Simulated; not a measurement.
# NClO (nitrosyl chloride) at BLYP/STO-3G

Aim: the energy change on altering one bond length of NClO (nitrosyl chloride) at BLYP/STO-3G, from 2 runs. 

The results are computed with an electronic-structure code.

51 further runs of the same task are left out: 3 that didn't finish, 48 set aside as unsound or not needed.

**Experimental background.**

Nitrosyl chloride is a bent triatomic molecule in which nitrogen is the central atom, bonded to oxygen and to chlorine. The properties below refer to the gas and are compiled values from reference works.

The Cl–N–O angle is 113.3° in the r0 structure, which is an effective geometry for the ground vibrational level [6]. The rotational constants of that level are A0 = 2.849 cm⁻¹, B0 = 0.191 cm⁻¹ and C0 = 0.179 cm⁻¹ [6]. Since B0 and C0 differ by only 0.012 cm⁻¹ while A0 is some fifteen times larger, the molecule is a near-prolate asymmetric top. Its total dipole moment is 1.9 D [5], and its first ionisation energy is 10.87 ± 0.01 eV [4].

The enthalpy of formation of the gas from the elements is 51.71 kJ/mol at 298.15 K [1]; a second work lists the standard value as 51.7 kJ/mol [3]. For the ideal gas at 0 K it is 12.83 ± 0.2 kcal/mol [2], or about 54 kJ/mol. The difference of about 2 kJ/mol between the two temperatures is in line with the heat contents involved, as the elements together take up slightly more heat on warming than the compound does. Zero-point motion makes the 0 K enthalpy higher, by roughly 0.7 kcal/mol, than the static energy difference between the molecule and its elements.

Sources

[1] a printed reference work, on standard thermodynamic data of inorganic substances
[2] a printed reference work, on enthalpies of formation of small gas molecules
[3] a printed reference work, on standard thermodynamic properties of inorganic substances
[4] a printed reference work, on gas-phase ionization energies and ion thermochemistry of chlorine compounds
[5] a printed reference work, on dielectric and surface properties of inorganic substances
[6] a printed reference work, on rotational constants and geometry of small molecules

The runs below aren't set against these values.

## 1. The system as given

NClO has 3 atoms, charge 0, and is taken as a singlet. As SMILES, `O=NCl`. Geometry: relaxed at GFN2-xTB.

Bond lengths: O1–N2 1.163 Å, N2–Cl3 1.793 Å. Angles: O1–N2–Cl3 115.6°.

## 2. The energy at BLYP/STO-3G

Input file input.yaml:

```yaml
crystal:
  periodic: [false, false, false]
  atoms:
    - {symbol: O, position_ang: [0.995450, -0.326040, 0.512650]}
    - {symbol: "N", position_ang: [0.005860, -0.551390, -0.056070]}
    - {symbol: Cl, position_ang: [-1.001310, 0.877440, -0.456580]}
basis:
  gaussian: {orbitals: STO-3G}
hamiltonian: {xc: {name: BLYP}}
accuracy: high
```

Launch:

```sh
dft run input.yaml --threads 1 --pin off --max-ram 2610MiB --events-out events.jsonl --progress --plain --runs-dir runs
```

The log of the run:

```text
Warning: RAYON_NUM_THREADS=1 ignored (pool sized by the plan → 1); use --threads N
Functional definition: BLYP
  name "BLYP"
  parameter beta = 0.0042
  parameter a = 0.04918
  parameter b = 0.132
  parameter c = 0.2533
  parameter d = 0.349
  exchange = b88_x(beta = beta)
  correlation = lyp_c(a = a, b = b, c = c, d = d)
328 factors; integrals over basis functions are off by at most 3.2e-8 eV
mean field evaluation 1: about -15868.6732 eV, gradient 1.8e1 eV
mean field evaluation 2: about -15819.0966 eV, gradient 9.4e1 eV
mean field evaluation 4: about -15870.5543 eV, gradient 7.6e0 eV
mean field evaluation 8: about -15870.6552 eV, gradient 1.7e-1 eV
mean field evaluation 16: about -15870.6553 eV, gradient 3.3e-6 eV
mean field -15870.65533690 eV, -583.2358261147 hartree, gradient 7.9e-8 eV, S^2 0.000000; 0 other end points of the search recorded, 0 dependent functions left out
reference -15870.65536401 eV, -583.2358271108 hartree; 16, 16 occupied and 3, 3 virtual orbitals, 328 factors
Total energy: -15870.65536401 eV, -583.2358271108 hartree
```

Run time: 0.81 s. Hardware: 1 thread of Arm Neoverse V1, shared host.

## 3. The distorted shape

Input file job.yaml:

```yaml
crystal:
  periodic: [false, false, false]
  atoms:
    - {symbol: O, position_ang: [1.247257, -0.683268, 0.612783]}
    - {symbol: N, position_ang: [0.257667, -0.908618, 0.044063]}
    - {symbol: Cl, position_ang: [-1.001310, 0.877440, -0.456580]}
basis:
  gaussian: {orbitals: STO-3G}
hamiltonian: {xc: {name: BLYP}}
accuracy: high
```

Launch:

```sh
dft run job.yaml --threads 1 --pin off --max-ram 2610MiB --events-out events.jsonl --progress --plain --runs-dir runs
```

The log of the run (excerpt; [...] marks lines left out):

```text
Warning: RAYON_NUM_THREADS=1 ignored (pool sized by the plan → 1); use --threads N
[... 9 set-up lines as earlier in the session ...]
316 factors; integrals over basis functions are off by at most 3.2e-8 eV
mean field evaluation 1: about -15865.2922 eV, gradient 2.5e1 eV
mean field evaluation 2: about -15768.3959 eV, gradient 8.2e1 eV
mean field evaluation 4: about -15856.1688 eV, gradient 6.7e1 eV
mean field evaluation 8: about -15867.8173 eV, gradient 3.6e1 eV
mean field evaluation 16: about -15871.0253 eV, gradient 2.3e-9 eV
mean field evaluation 32: about -15867.1120 eV, gradient 9.9e0 eV
mean field -15871.02525713 eV, -583.2494204321 hartree, gradient 2.2e-8 eV, S^2 0.000000; 3 other end points of the search recorded, 0 dependent functions left out
reference -15871.02528585 eV, -583.2494214878 hartree; 16, 16 occupied and 3, 3 virtual orbitals, 316 factors
Total energy: -15871.02528585 eV, -583.2494214878 hartree
```

It took 1.6 s on 1 thread of Arm Neoverse V1, shared host.

## 4. Results

Level: BLYP/STO-3G.

| quantity | value |
| --- | --- |
| first shape: total energy | -583.23583 Eh |
| distorted shape: total energy | -583.24942 Eh |
| energy change with the N2–Cl3 bond stretched from 1.793 to 2.242 Å | -0.370 eV |

**Reading.** With the N2–Cl3 bond stretched from 1.793 to 2.242 Å the energy falls by 0.37 eV (8.5 kcal/mol). The first shape isn't relaxed at this level, so the change isn't measured from a minimum. The minimal basis adds a large error of its own.
